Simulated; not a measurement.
# GeH3Cl (chlorogermane) at 6 levels

We compute a comparison of 6 runs (HF/3-21G, HF/def2-TZVP, B2PLYP/def2-TZVP, SVWN5/def2-TZVP, r2SCAN0/def2-TZVP, CCSD(T)/def2-TZVP) of GeH3Cl (chlorogermane). 

Program for the calculation: unnamed code.

46 further runs of the same task are left out: 6 that didn't finish, 40 set aside as unsound or not needed.

**What is known from experiment.**

The values here refer to the free GeH₃Cl molecule, a symmetric top of C₃ᵥ symmetry, and all are compiled values from reference works. The Ge–Cl bond length is 2.150 Å, from infrared and microwave spectroscopy of the gas [3]. The total electric dipole moment in the gas phase is 2.13 ± 0.02 D [2].

Vibrational spectroscopy of the gas gives all six fundamentals, three of species a₁ and three doubly degenerate ones of species e. The Ge–H stretches lie at 2121 cm⁻¹ (ν₁, a₁) and 2129.1 cm⁻¹ (ν₄, e) [1]. The GeH₃ deformations follow at 848 cm⁻¹ (ν₂, a₁) and 874.7 cm⁻¹ (ν₅, e), and the GeH₃ rock at 603.9 cm⁻¹ (ν₆, e) [1]. The lowest fundamental, mainly the Ge–Cl stretch, is at 423 cm⁻¹ (ν₃, a₁) [1]. The two Ge–H stretches are thus only about 8 cm⁻¹ apart, with the degenerate one higher, while the two deformations differ by about 27 cm⁻¹ in the same order.

These are observed fundamentals, and anharmonicity places the two Ge–H stretches some tens of cm⁻¹ below the corresponding harmonic frequencies, with much smaller effects expected for the Ge–Cl stretch. The compiled values suit a general check of a calculation better than a fine test.

Sources

[1] a printed reference work, on vibrational frequencies of small polyatomic molecules
[2] a printed reference work, on gas-phase electric dipole moments of inorganic molecules
[3] a printed reference work, on gas-phase molecular structures, bond lengths and angles

This is context; the session makes no direct comparison.

## 1. Starting point

GeH3Cl: 5 atoms, total charge 0, spin state singlet. SMILES: `[Cl][GeH3]`. The Ge2–H5 distance was set to 3.370 Å, away from the relaxed value. At this shape a bond of the SMILES string is far longer than usual.

Bond lengths: Cl1–Ge2 2.155 Å, Ge2–H3 1.532 Å, Ge2–H4 1.532 Å. Angles: Cl1–Ge2–H3 107.1°, Cl1–Ge2–H4 107.1°, H3–Ge2–H4 111.7°.

## 2. The energy at HF/3-21G (run 1)

File molecule.yaml:

```yaml
crystal:
  periodic: [false, false, false]
  atoms:
    - {symbol: Cl, position_ang: [-2.863033, -0.981253, -0.579451]}
    - {symbol: Ge, position_ang: [-0.825433, -0.970053, -1.281351]}
    - {symbol: H, position_ang: [-0.826833, -0.299953, -2.658851]}
    - {symbol: H, position_ang: [-0.368233, -2.429853, -1.361351]}
    - {symbol: H, position_ang: [0.984500, 0.782900, 0.956700]}
basis:
  gaussian:
    orbitals: 3-21G-spherical.json
hamiltonian:
  xc: hf
accuracy: high
output: {orbitals: {seedname: orbitals}}
```

The basis set 3-21G is read from a file made from the Basis Set Exchange's data (not shown).

The run is started by

```
$ dft run molecule.yaml --threads 1 --pin off --max-ram 3480MiB --events-out events.jsonl --progress --plain --runs-dir runs
```

Log:

```text
Warning: RAYON_NUM_THREADS=1 ignored (pool sized by the plan → 1); use --threads N
Functional definition: HF
  name "HF"
  exchange = exact_x
  correlation = 0
708 factors; integrals over basis functions are off by at most 5.9e-9 eV
mean field evaluation 1: about -68685.2998 eV, gradient 1.6e1 eV
mean field evaluation 2: about -68685.3058 eV, gradient 1.6e1 eV
mean field evaluation 4: about -68686.8761 eV, gradient 1.3e0 eV
mean field evaluation 8: about -68686.8884 eV, gradient 1.7e-4 eV
mean field evaluation 16: about -68683.4065 eV, gradient 1.5e0 eV
mean field -68686.88842822 eV, -2524.1965920918 hartree, gradient 4.0e-8 eV, S^2 0.000000; 0 other end points of the search recorded, 0 dependent functions left out
reference -68686.88842822 eV, -2524.1965920918 hartree; 26, 26 occupied and 15, 15 virtual orbitals, 708 factors
Total energy: -68686.88842822 eV, -2524.1965920918 hartree
```

Wall time 0.41 s (1 thread of Arm Neoverse V1, shared host).

## 3. The energy at HF/def2-TZVP (run 2)

File in.yaml:

```yaml
crystal:
  periodic: [false, false, false]
  atoms:
    - {symbol: Cl, position_ang: [-2.863033, -0.981253, -0.579451]}
    - {symbol: Ge, position_ang: [-0.825433, -0.970053, -1.281351]}
    - {symbol: H, position_ang: [-0.826833, -0.299953, -2.658851]}
    - {symbol: H, position_ang: [-0.368233, -2.429853, -1.361351]}
    - {symbol: H, position_ang: [0.984500, 0.782900, 0.956700]}
basis:
  gaussian: {orbitals: def2-TZVP}
hamiltonian: {xc: hf}
accuracy: high
magnetization: {spin_polarized: false, initial_magnetization: 0}
output: {orbitals: {seedname: orbitals}}
```

The run is started by

```
$ dft run in.yaml --threads 1 --pin off --max-ram 3480MiB --events-out events.jsonl --progress --plain --runs-dir runs
```

Log:

```text
Warning: RAYON_NUM_THREADS=1 ignored (pool sized by the plan → 1); use --threads N
Functional definition: HF
  name "HF"
  exchange = exact_x
  correlation = 0
1628 factors; integrals over basis functions are off by at most 4.6e-9 eV
mean field evaluation 1: about -69018.9538 eV, gradient 1.9e1 eV
mean field evaluation 2: about -69019.0393 eV, gradient 1.9e1 eV
mean field evaluation 4: about -69020.7597 eV, gradient 2.6e0 eV
mean field evaluation 8: about -69020.7876 eV, gradient 2.1e-1 eV
mean field evaluation 16: about -69020.7879 eV, gradient 2.0e-7 eV
mean field -69020.78792663 eV, -2536.4671723333 hartree, gradient 1.4e-8 eV, S^2 0.000000; 0 other end points of the search recorded, 0 dependent functions left out
reference -69020.78792663 eV, -2536.4671723333 hartree; 26, 26 occupied and 77, 77 virtual orbitals, 1628 factors
Total energy: -69020.78792663 eV, -2536.4671723333 hartree
```

It took 3 s on 1 thread of Arm Neoverse V1, shared host; peak memory 0.25 GiB.

Runs 3 to 5 aren't shown in full; the table further down has their settings and results.

## 4. A single-point energy at CCSD(T)/def2-TZVP (run 6)

File input.yaml:

```yaml
basis:
  gaussian:
    orbitals: def2-TZVP
crystal:
  periodic: [false, false, false]
  atoms:
    - {symbol: Cl, position_ang: [-2.863033, -0.981253, -0.579451]}
    - {symbol: Ge, position_ang: [-0.825433, -0.970053, -1.281351]}
    - {symbol: H, position_ang: [-0.826833, -0.299953, -2.658851]}
    - {symbol: H, position_ang: [-0.368233, -2.429853, -1.361351]}
    - {symbol: H, position_ang: [0.984500, 0.782900, 0.956700]}
scf:
  omitted_lower_state_checks: [cluster_reference, increment]
accuracy: high
total_charge: 0
correlation:
  method: ccsd_t
  frozen_orbitals: {Cl: 5, Ge: 9, H: 0}
```

The run is started by

```
$ dft run input.yaml --threads 1 --pin off --max-ram 3480MiB --events-out events.jsonl --progress --plain --runs-dir runs
```

Log:

```text
Warning: RAYON_NUM_THREADS=1 ignored (pool sized by the plan → 1); use --threads N
[... 12 lines left out ...]
14 core orbitals not correlated: weight in the atoms' cores, before any rotation towards them, 1.000 or more for the frozen orbitals, at most 0.000 for the correlated occupied ones
[... 30 lines left out ...]
WARN: these amplitudes may be one of several solutions (largest doubles amplitude 0.54, level shift 2.61 eV)
Total energy: -69035.84544444 eV, -2537.0205259064 hartree
Checks for a lower state left out: cluster_reference, increment
```

It took 29 s on 1 thread of Arm Neoverse V1, shared host; peak memory 0.59 GiB.

## 5. The series

```tsv
run	level	frozen core orbitals	energy (Eh)	HOMO energy (eV)	LUMO energy (eV)	HOMO–LUMO gap (eV)	wall time
1	HF/3-21G	–	-2524.196592	-8.23	-1.56	6.68	0.41 s
2	HF/def2-TZVP	–	-2536.467172	-8.20	-1.62	6.58	3 s
3	B2PLYP/def2-TZVP	14	-2538.383926	-7.28	-3.39	3.89	9.3 s
4	SVWN5/def2-TZVP	–	-2534.239743	-6.04	-4.94	1.10	4.2 s
5	r2SCAN0/def2-TZVP	–	-2538.817666	-6.86	-4.37	2.49	15 s
6	CCSD(T)/def2-TZVP	14	-2537.020526	–	–	–	29 s
```

## 6. Outcome

| quantity | value |
| --- | --- |
| run 6: total energy | -2537.02053 Eh |
| run 6: correlation energy (14 core orbitals frozen) | -553.4 mEh |
| run 6: (T) correction | -31.49 mEh |
| run 6: T1 diagnostic | 0.038 |

**Reading.** Over runs 1, 2, 3, 4, 5 the HOMO–LUMO gap runs from 1.10 eV (SVWN5/def2-TZVP) to 6.68 eV (HF/3-21G). The two ends differ in method and basis. Totals of different functionals can't be ranked against each other. In run 6 the T1 diagnostic is large, so a single reference may not serve. In runs 3, 6 the log says that unrestricted orbitals would lower the reference, so the values rest on an unstable closed-shell determinant (other closed-shell runs at this shape may share the fault). In runs 1, 2, 3, 4, 5, 6 a closed-shell determinant meets a far-stretched bond, which it describes badly. All runs together took 61 s, the longest 29 s.
